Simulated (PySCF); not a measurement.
**SiH4 (silane) at 6 levels**

Wanted: a comparison of 6 runs (B2PLYP/cc-pVTZ, BHLYP/cc-pVTZ, BLYP/cc-pVTZ, M06-L/cc-pVTZ, PBE/cc-pVTZ, TPSS/cc-pVTZ) of SiH4 (silane). 

The calculation is run with PySCF 2.14.0.

7 further runs of the same task are left out: 1 that didn't finish, 6 set aside as unsound or not needed. Runs told in other sessions of the task aren't counted.

**What is known from experiment.**

All values here are for the gas-phase molecule and come from reference works, so they suit general comparison rather than fine tests. The Si–H bond length is given as 1.480 ± 0.005 Å [3], with 1.479 Å [1] and 1.481 Å [2] beside it.

The vibrational fundamentals include the symmetric stretch ν₁ (a₁) at 2187.0 cm⁻¹, the antisymmetric stretch ν₃ (t₂) at 2190.6 cm⁻¹ and the bend ν₄ (t₂) at 914.2 cm⁻¹ [7]. Anharmonicity puts the observed stretches roughly 80 cm⁻¹ below harmonic frequencies, far more than the gap between the two.

The standard enthalpy of formation of the gas is 34.3 kJ/mol [4]; another compilation gives 8.2 kcal/mol at 298.15 K [6], which is the same value within rounding. Relative to a static reaction energy from solid silicon and H₂, zero-point motion raises the enthalpy by about 20 kJ/mol, and thermal terms at room temperature lower it by about 10 kJ/mol.

The first ionisation energy is 11.00 ± 0.02 eV [10]. This corresponds to the adiabatic threshold; vertical ionisation lies more than 1 eV higher, because the cation distorts strongly from the tetrahedral shape.

For the Si 2p core level, Rydberg series limits in soft X-ray absorption lie at 107.2 eV (2p₃/₂) and 107.8 eV (2p₁/₂) [9]. The difference of 0.6 eV is the spin-orbit splitting. Photoelectron spectroscopy gives a Si 2p binding energy of 107.1 eV [12], slightly below both limits.

Gas-kinetic measurements give Arrhenius activation energies for hydrogen abstraction. For attack by CF₃ they are 4.9 kcal/mol with SiH₄ and 6.0 kcal/mol with SiD₄; for CH₃ they are 6.9 and 8.2 kcal/mol [8]. Deuteration thus raises the activation energy by 1.1 and 1.3 kcal/mol, in the direction expected from the lower zero-point energy of the Si–D bond. These are fitted rate parameters, not classical barrier heights.

The remaining values are less secure. The bend ν₂ (e) is listed at 974.6 cm⁻¹ [7], a little above the usual value of about 970 cm⁻¹. Stretching frequencies of 2180 cm⁻¹ (symmetric) and 2183 cm⁻¹ (antisymmetric) [1] are old and several cm⁻¹ too low. A formation enthalpy of 30.54 kJ/mol [5] is likewise an older figure, below the now usual 34 kJ/mol. The average dipole polarizability of 5.44 × 10⁻²⁴ cm³ [11] is unusually high, the usual value being about 4.8 × 10⁻²⁴ cm³.

Sources

[1] a printed reference work, on XH stretching frequencies of simple hydrides
[2] a printed reference work, on equilibrium geometries of small hydride molecules
[3] a printed reference work, on bond lengths and angles of inorganic molecules
[4] a printed reference work, on standard thermodynamic data of inorganic substances
[5] a printed reference work, on standard thermochemical data of inorganic and organic substances
[6] a printed reference work, on standard thermochemical properties of inorganic compounds
[7] a printed reference work, on vibrational frequencies of small polyatomic molecules
[8] a printed reference work, on gas-phase hydrogen abstraction by radicals from silanes
[9] a printed reference work, on synchrotron absorption and photoionization spectroscopy of molecules
[10] a printed reference work, on ionisation energies of gas-phase atoms and small molecules
[11] a printed reference work, on average electric dipole polarizabilities of molecules
[12] a printed reference work, on core-level binding energies from photoelectron spectroscopy

The runs below aren't set against these values.

## Step 1: The structure to begin with

SiH4: 5 atoms, total charge 0, spin state singlet. SMILES: `[SiH4]`. The Si1–H5 distance was set to 2.672 Å, away from the relaxed value. At this shape a bond of the SMILES string is far longer than usual.

Bond lengths: Si1–H2 1.485 Å, Si1–H3 1.485 Å, Si1–H4 1.485 Å. Angles: H2–Si1–H3 109.5°, H2–Si1–H4 109.5°, H3–Si1–H4 109.5°.

## Step 2: The energy at B2PLYP/cc-pVTZ (run 1)

input.xyz reads:

```xyz
5
H4Si
Si    -0.374786    -1.106999     0.211172
H      0.592814    -1.795399     1.102172
H     -1.705786    -1.062099     0.867272
H     -0.479886    -1.847299    -1.071328
H      0.468500     1.383800    -0.264200
```

input.py reads:

```python
from pyscf import gto, dft, mp

mol = gto.M(
    atom='input.xyz',
    max_memory=1860,
    spin=0,
    charge=0,
    basis='cc-pvtz',
    verbose=3,
)

mf = dft.RKS(mol)
mf.xc = '0.53*HF + 0.47*B88, 0.73*LYP'
mf.conv_tol = 1e-10
mf.grids.level = 5
mf.kernel()
if not mf.converged:
    mf = mf.newton().run(mf.mo_coeff, mf.mo_occ)

pt = mp.MP2(mf, frozen=5).run()
etot = mf.e_tot + 0.27 * pt.e_corr
print('PT2 part  %.8f' % (0.27 * pt.e_corr))
print(f'total energy: {etot:.8f} hartree')
```

On the command line:

```
$ OMP_NUM_THREADS=1 python input.py
```

The program printed:

```text
converged SCF energy = -291.585238491057
E(RMP2) = -291.781200372638  E_corr = -0.195961881581277
E(SCS-RMP2) = -291.803679972267  E_corr = -0.218441481210816
PT2 part  -0.05290971
total energy: -291.63814820 hartree
```

Run time: 7.8 s. Hardware: 1 thread of Arm Neoverse V1, shared host; peak memory 0.42 GiB.

## Step 3: The energy at BHLYP/cc-pVTZ (run 2)

job.py reads:

```python
from pyscf import gto, dft

mol = gto.M(
    atom='''
Si    -0.374786    -1.106999     0.211172
H      0.592814    -1.795399     1.102172
H     -1.705786    -1.062099     0.867272
H     -0.479886    -1.847299    -1.071328
H      0.468500     1.383800    -0.264200
''',
    basis='cc-pvtz',
    max_memory=1860,
    verbose=3,
)

mf = dft.RKS(mol, xc='bhandhlyp')
mf.grids.level = 5
mf.conv_tol = 1e-10
mf.kernel()
if not mf.converged:
    mf = mf.newton().run(mf.mo_coeff, mf.mo_occ)

e_final = mf.e_tot
print('E = %.10f Eh' % e_final)
```

On the command line:

```
$ OMP_NUM_THREADS=1 python job.py
```

The program printed:

```text
converged SCF energy = -291.757946363873
E = -291.7579463639 Eh
```

It took 7.5 s on 1 thread of Arm Neoverse V1, shared host; peak memory 0.42 GiB.

Runs 3 to 5 aren't shown in full; the table further down has their settings and results.

## Step 4: The energy at TPSS/cc-pVTZ (run 6)

run.py reads:

```python
from pyscf import gto, dft

mol = gto.M(
    atom='''
Si    -0.708243    -2.091925     0.399057
H      1.120256    -3.392812     2.082803
H     -3.223468    -2.007076     1.638907
H     -0.906853    -3.490889    -2.024517
H      0.885337     2.615003    -0.499266
''',
    unit='bohr',
    verbose=3,
    charge=0,
    basis='cc-pvtz',
    spin=0,
    max_memory=1860,
)

ks = dft.RKS(mol)
ks.xc = 'tpss'
ks.grids.level = 5
ks.conv_tol = 1e-10
ks.kernel()
if not ks.converged:
    ks = ks.newton().run(ks.mo_coeff, ks.mo_occ)

e_final = ks.e_tot
print('E(%s) = %.9f' % ('TPSS', e_final))
```

On the command line:

```
$ OMP_NUM_THREADS=1 python run.py
```

The program printed:

```text
converged SCF energy = -291.804870063949
E(TPSS) = -291.804870064
```

It took 17 s on 1 thread of Arm Neoverse V1, shared host; peak memory 0.46 GiB.

## Step 5: Overview of the runs

| run | level | frozen core orbitals | energy (Eh) | dipole moment (D) | HOMO energy (eV) | LUMO energy (eV) | wall time |
| --- | --- | --- | --- | --- | --- | --- | --- |
| 1 | B2PLYP/cc-pVTZ | 5 | -291.638148 | 2.08 | -8.00 | -1.69 | 7.8 s |
| 2 | BHLYP/cc-pVTZ | – | -291.757946 | 2.02 | -8.07 | -1.98 | 7.5 s |
| 3 | BLYP/cc-pVTZ | – | -291.765696 | 1.70 | -6.27 | -3.56 | 8.1 s |
| 4 | M06-L/cc-pVTZ | – | -291.771184 | 1.96 | -6.54 | -3.44 | 20 s |
| 5 | PBE/cc-pVTZ | – | -291.611523 | 1.60 | -6.40 | -3.64 | 8.4 s |
| 6 | TPSS/cc-pVTZ | – | -291.804870 | 1.72 | -6.53 | -3.51 | 17 s |

## Step 6: Summary of results

```
            quantity          value
 run 6: total energy  -291.80487 Eh
run 6: dipole moment         1.72 D
  run 6: HOMO energy       -6.53 eV
  run 6: LUMO energy       -3.51 eV
run 6: HOMO–LUMO gap        3.02 eV
```

What this shows: The dipole moment (its size) runs from 1.60 D (PBE/cc-pVTZ) to 2.08 D (B2PLYP/cc-pVTZ). A double hybrid's value is that of its SCF part. The HOMO–LUMO gap runs from 2.71 eV (BLYP/cc-pVTZ) to 6.30 eV (B2PLYP/cc-pVTZ). Totals of different functionals can't be ranked against each other. In all runs a closed-shell determinant meets a far-stretched bond; if it breaks into open shells, such a determinant describes it badly, and no broken-symmetry solution was shown. All runs together took 69 s, the longest 20 s.
